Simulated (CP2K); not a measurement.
**revPBE-D3(BJ)/TZV2P-MOLOPT-PBE-GTH (core potential) run of SiH4 (silane)**

Aim: the vertical singlet–triplet gap of SiH4 (silane) at revPBE-D3(BJ)/TZV2P-MOLOPT-PBE-GTH (core potential), from 2 runs. 

Program for the calculation: CP2K 2026.2.

1 further run of the same task is left out (set aside as unsound or not needed).

**What is known from experiment.**

All values here are for the gas-phase molecule and come from reference works, so they suit general comparison rather than fine tests. The Si–H bond length is given as 1.480 ± 0.005 Å [3], with 1.479 Å [1] and 1.481 Å [2] beside it.

The vibrational fundamentals include the symmetric stretch ν₁ (a₁) at 2187.0 cm⁻¹, the antisymmetric stretch ν₃ (t₂) at 2190.6 cm⁻¹ and the bend ν₄ (t₂) at 914.2 cm⁻¹ [7]. Anharmonicity puts the observed stretches roughly 80 cm⁻¹ below harmonic frequencies, far more than the gap between the two.

The standard enthalpy of formation of the gas is 34.3 kJ/mol [4]; another compilation gives 8.2 kcal/mol at 298.15 K [6], which is the same value within rounding. Relative to a static reaction energy from solid silicon and H₂, zero-point motion raises the enthalpy by about 20 kJ/mol, and thermal terms at room temperature lower it by about 10 kJ/mol.

The first ionisation energy is 11.00 ± 0.02 eV [10]. This corresponds to the adiabatic threshold; vertical ionisation lies more than 1 eV higher, because the cation distorts strongly from the tetrahedral shape.

For the Si 2p core level, Rydberg series limits in soft X-ray absorption lie at 107.2 eV (2p₃/₂) and 107.8 eV (2p₁/₂) [9]. The difference of 0.6 eV is the spin-orbit splitting. Photoelectron spectroscopy gives a Si 2p binding energy of 107.1 eV [12], slightly below both limits.

Gas-kinetic measurements give Arrhenius activation energies for hydrogen abstraction. For attack by CF₃ they are 4.9 kcal/mol with SiH₄ and 6.0 kcal/mol with SiD₄; for CH₃ they are 6.9 and 8.2 kcal/mol [8]. Deuteration thus raises the activation energy by 1.1 and 1.3 kcal/mol, in the direction expected from the lower zero-point energy of the Si–D bond. These are fitted rate parameters, not classical barrier heights.

The remaining values are less secure. The bend ν₂ (e) is listed at 974.6 cm⁻¹ [7], a little above the usual value of about 970 cm⁻¹. Stretching frequencies of 2180 cm⁻¹ (symmetric) and 2183 cm⁻¹ (antisymmetric) [1] are old and several cm⁻¹ too low. A formation enthalpy of 30.54 kJ/mol [5] is likewise an older figure, below the now usual 34 kJ/mol. The average dipole polarizability of 5.44 × 10⁻²⁴ cm³ [11] is unusually high, the usual value being about 4.8 × 10⁻²⁴ cm³.

Sources

[1] a printed reference work, on XH stretching frequencies of simple hydrides
[2] a printed reference work, on equilibrium geometries of small hydride molecules
[3] a printed reference work, on bond lengths and angles of inorganic molecules
[4] a printed reference work, on standard thermodynamic data of inorganic substances
[5] a printed reference work, on standard thermochemical data of inorganic and organic substances
[6] a printed reference work, on standard thermochemical properties of inorganic compounds
[7] a printed reference work, on vibrational frequencies of small polyatomic molecules
[8] a printed reference work, on gas-phase hydrogen abstraction by radicals from silanes
[9] a printed reference work, on synchrotron absorption and photoionization spectroscopy of molecules
[10] a printed reference work, on ionisation energies of gas-phase atoms and small molecules
[11] a printed reference work, on average electric dipole polarizabilities of molecules
[12] a printed reference work, on core-level binding energies from photoelectron spectroscopy

The runs below aren't set against these values.

**1. Starting point**

The species is SiH4 (5 atoms), meant as a singlet with charge 0. SMILES: `[SiH4]`. The shape is that of a PBE0-D4/def2-TZVP optimisation.

Bond lengths: Si1–H2 1.485 Å, Si1–H3 1.485 Å, Si1–H4 1.485 Å, Si1–H5 1.485 Å. Angles: H2–Si1–H3 109.5°, H2–Si1–H4 109.5°, H2–Si1–H5 109.5°, H3–Si1–H4 109.5°, H3–Si1–H5 109.5°, H4–Si1–H5 109.5°.

**2. A single-point energy at revPBE-D3(BJ)/TZV2P-MOLOPT-PBE-GTH (core potential)**

Input file mol.inp:

```
&GLOBAL
  PROJECT mol
  RUN_TYPE ENERGY
  PRINT_LEVEL MEDIUM
&END GLOBAL
&FORCE_EVAL
  METHOD Quickstep
  &DFT
    BASIS_SET_FILE_NAME BASIS_MOLOPT_UZH
    POTENTIAL_FILE_NAME POTENTIAL_UZH
    &QS
      METHOD GPW
      EPS_DEFAULT 1.0E-10
    &END QS
    &MGRID
      CUTOFF 400
      REL_CUTOFF 50
      NGRIDS 4
    &END MGRID
    &POISSON
      PERIODIC NONE
      POISSON_SOLVER MULTIPOLE
    &END POISSON
    &SCF
      SCF_GUESS ATOMIC
      EPS_SCF 1.0E-06
      MAX_SCF 30
      &OT
        MINIMIZER DIIS
        PRECONDITIONER FULL_SINGLE_INVERSE
      &END OT
      &OUTER_SCF
        EPS_SCF 1.0E-06
        MAX_SCF 5
      &END OUTER_SCF
    &END SCF
    &XC
      &XC_FUNCTIONAL
        &PBE
          PARAMETRIZATION REVPBE
        &END PBE
      &END XC_FUNCTIONAL
      &VDW_POTENTIAL
        POTENTIAL_TYPE PAIR_POTENTIAL
        &PAIR_POTENTIAL
          TYPE DFTD3(BJ)
          PARAMETER_FILE_NAME dftd3.dat
          REFERENCE_FUNCTIONAL revPBE
          R_CUTOFF 15
        &END PAIR_POTENTIAL
      &END VDW_POTENTIAL
    &END XC
    &PRINT
      &MOMENTS
        PERIODIC F
        REFERENCE COM
        MAX_MOMENT 1
      &END MOMENTS
      &MO_CUBES
        NLUMO 3
        NHOMO -1
        WRITE_CUBE F
      &END MO_CUBES
      &HIRSHFELD OFF
      &END HIRSHFELD
    &END PRINT
  &END DFT
  &SUBSYS
    &CELL
      ABC 9.3 9.1 9.2
      PERIODIC NONE
    &END CELL
    &COORD
      Si     0.000000     0.000000    -0.000100
      H      0.967600    -0.688400     0.890900
      H     -1.331000     0.044900     0.656000
      H     -0.105100    -0.740300    -1.282600
      H      0.468500     1.383800    -0.264200
    &END COORD
    &TOPOLOGY
      &CENTER_COORDINATES
      &END CENTER_COORDINATES
    &END TOPOLOGY
    &KIND Si
      BASIS_SET TZV2P-MOLOPT-PBE-GTH-q4
      POTENTIAL GTH-PBE-q4
    &END KIND
    &KIND H
      BASIS_SET TZV2P-MOLOPT-PBE-GTH-q1
      POTENTIAL GTH-PBE-q1
    &END KIND
  &END SUBSYS
&END FORCE_EVAL
```

On the command line:

```bash
$ OMP_NUM_THREADS=1 cp2k.psmp -i mol.inp -o mol.out
```

The program printed:

```text
CP2K| version string:                                       CP2K version 2026.2
[...]
 GLOBAL| Method name                                                        CP2K
[...]
 GLOBAL| Run type                                                         ENERGY
[...]
 DFT| Spin restricted Kohn-Sham (RKS) calculation                            RKS
 DFT| Multiplicity                                                             1
[...]
 DFT| Charge                                                                   0
[...]
 FUNCTIONAL| PBE:
[...]
 QS| Method:                                                                 GPW
[...]
 QS| Density cutoff [a.u.]:                                                200.0
[...]
 QS| Relative density cutoff [a.u.]:                                        25.0
[...]
                             - Atoms:                                          5
[...]
                             - Spherical basis functions:                     85
[...]
 Number of electrons:                                                          8
[...]
     1 OT DIIS     0.80E-01    0.9     0.17380935        -5.5252530626 -5.53E+00
[...]
    17 OT DIIS     0.80E-01    0.9     0.00000056        -6.2976603793 -6.06E-11
  *** SCF run converged in    17 steps ***
[...]
  Overlap energy of the core charge distribution:               0.00000003741155
  Self energy of the core charge distribution:                -15.88360977586222
  Core Hamiltonian energy:                                      4.12673533974484
  Hartree energy:                                               8.07132701220175
  Exchange-correlation energy:                                 -2.60732945313745
  Dispersion energy:                                           -0.00478353963520
  Total energy:                                                -6.29766037927673
[...]
                     Mulliken Population Analysis
 #  Atom  Element  Kind  Atomic population                           Net charge
       1     Si       1          3.686624                              0.313376
       2     H        2          1.078626                             -0.078626
       3     H        2          1.078266                             -0.078266
       4     H        2          1.078316                             -0.078316
       5     H        2          1.078168                             -0.078168
 # Total charge                              8.000000                  0.000000
[...]
  Dipole moment [Debye]
    X= -0.1706836E-02 Y=  0.2512446E-02 Z= -0.1949147E-02  Total=      0.0036090
[...]
 HOMO - LUMO gap [eV] :    8.843963
 ENERGY| Total FORCE_EVAL ( QS ) energy [hartree]             -6.297660379276735
[...]
```

It took 17 s on 1 thread of Arm Neoverse V2, shared host; peak memory 0.73 GiB.

**3. The triplet at the same level**

Input file calc.inp:

```
&GLOBAL
  PROJECT calc
  RUN_TYPE ENERGY
  PRINT_LEVEL MEDIUM
&END GLOBAL

&FORCE_EVAL
  METHOD QS
  &DFT
    BASIS_SET_FILE_NAME BASIS_MOLOPT_UZH
    POTENTIAL_FILE_NAME POTENTIAL_UZH
    CHARGE 0
    MULTIPLICITY 3
    UKS T
    # Quickstep
    &QS
      METHOD GPW
      EPS_DEFAULT 1.0E-10
    &END QS
    &MGRID
      CUTOFF 400
      REL_CUTOFF 50
      NGRIDS 4
    &END MGRID
    &POISSON
      PERIODIC NONE
      POISSON_SOLVER MULTIPOLE
    &END POISSON
    # self-consistent field
    &SCF
      SCF_GUESS ATOMIC
      EPS_SCF 1.0E-06
      MAX_SCF 40
      &OT ON
        MINIMIZER DIIS
        PRECONDITIONER FULL_ALL
      &END OT
      &OUTER_SCF
        EPS_SCF 1.0E-06
        MAX_SCF 5
      &END OUTER_SCF
    &END SCF
    &XC
      &XC_FUNCTIONAL
        &PBE
          PARAMETRIZATION REVPBE
        &END PBE
      &END XC_FUNCTIONAL
      &VDW_POTENTIAL
        POTENTIAL_TYPE PAIR_POTENTIAL
        &PAIR_POTENTIAL
          TYPE DFTD3(BJ)
          PARAMETER_FILE_NAME dftd3.dat
          REFERENCE_FUNCTIONAL revPBE
          R_CUTOFF 15
        &END PAIR_POTENTIAL
      &END VDW_POTENTIAL
    &END XC
    &PRINT
      &MOMENTS
        PERIODIC F
        REFERENCE COM
        MAX_MOMENT 1
      &END MOMENTS
      &MO_CUBES
        NLUMO 1
        NHOMO -1
        WRITE_CUBE F
      &END MO_CUBES
      &HIRSHFELD OFF
      &END HIRSHFELD
    &END PRINT
  &END DFT
  &SUBSYS
    # box in angstrom
    &CELL
      ABC [angstrom] 9.3 9.1 9.2
      PERIODIC NONE
    &END CELL
    &COORD
      Si     0.000000     0.000000    -0.000100
      H      0.967600    -0.688400     0.890900
      H     -1.331000     0.044900     0.656000
      H     -0.105100    -0.740300    -1.282600
      H      0.468500     1.383800    -0.264200
    &END COORD
    &TOPOLOGY
      &CENTER_COORDINATES
      &END CENTER_COORDINATES
    &END TOPOLOGY
    &KIND Si
      BASIS_SET TZV2P-MOLOPT-PBE-GTH-q4
      POTENTIAL GTH-PBE-q4
    &END KIND
    &KIND H
      BASIS_SET TZV2P-MOLOPT-PBE-GTH-q1
      POTENTIAL GTH-PBE-q1
    &END KIND
  &END SUBSYS
&END FORCE_EVAL
```

On the command line:

```bash
$ OMP_NUM_THREADS=1 cp2k.psmp -i calc.inp -o calc.out
```

The program printed, cut to the lines that bear on the results:

```text
CP2K| version string:                                       CP2K version 2026.2
[...]
 GLOBAL| Method name                                                        CP2K
[...]
 GLOBAL| Run type                                                         ENERGY
[...]
 DFT| Spin unrestricted (spin-polarized) Kohn-Sham calculation               UKS
 DFT| Multiplicity                                                             3
[...]
 DFT| Charge                                                                   0
[...]
 FUNCTIONAL| PBE:
[...]
 QS| Method:                                                                 GPW
[...]
 QS| Density cutoff [a.u.]:                                                200.0
[...]
 QS| Relative density cutoff [a.u.]:                                        25.0
[...]
                             - Atoms:                                          5
[...]
                             - Spherical basis functions:                     85
[...]
 Number of electrons:                                                          5
[...]
     1 OT DIIS     0.15E+00    1.4     0.07824226        -5.4407830904 -5.44E+00
[...]
    35 OT SD       0.15E+00    1.5     0.00000068        -5.9905408674 -2.91E-09
  *** SCF run converged in    35 steps ***
[...]
  Overlap energy of the core charge distribution:               0.00000003741155
  Self energy of the core charge distribution:                -15.88360977586222
  Core Hamiltonian energy:                                      4.23881260061580
  Hartree energy:                                               8.20196065509665
  Exchange-correlation energy:                                 -2.54292084500477
  Dispersion energy:                                           -0.00478353963520
  Total energy:                                                -5.99054086737820
[...]
                     Mulliken Population Analysis
 #  Atom  Element  Kind  Atomic population (alpha,beta) Net charge  Spin moment
       1     Si       1         2.560482     1.434378     0.005141     1.126104
       2     H        2         0.579364     0.401969     0.018667     0.177395
       3     H        2         0.760929     0.258573    -0.019502     0.502355
[...]
  Dipole moment [Debye]
    X= -0.1893764E+01 Y= -0.1537946E-01 Z=  0.9404004E+00  Total=      2.1144575
[...]
 HOMO - LUMO gap [eV] :    0.034859
 ENERGY| Total FORCE_EVAL ( QS ) energy [hartree]             -5.990540867378201
[...]
```

Run time: 1.9 min. Hardware: 1 thread of Arm Neoverse V2, shared host; peak memory 0.93 GiB.

**4. What came out**

At revPBE-D3(BJ)/TZV2P-MOLOPT-PBE-GTH (core potential):

| quantity | value |
| --- | --- |
| singlet: total energy | -6.29766 Eh |
| singlet: dipole moment | 0.00 D |
| singlet: HOMO energy | -8.49 eV |
| singlet: LUMO energy | 0.36 eV |
| singlet: HOMO–LUMO gap | 8.84 eV |
| singlet: dispersion energy | -12.56 kJ/mol |
| triplet: total energy | -5.99054 Eh |
| triplet: dipole moment | 2.11 D |
| triplet: HOMO energy (highest over α and β) | -0.91 eV |
| triplet: dispersion energy | -12.56 kJ/mol |
| triplet: ⟨S²⟩ | 2.005 |
| vertical energy of the triplet above the singlet | 8.357 eV |

What this shows: At this shape the triplet lies 8.36 eV (193 kcal/mol) above the singlet.
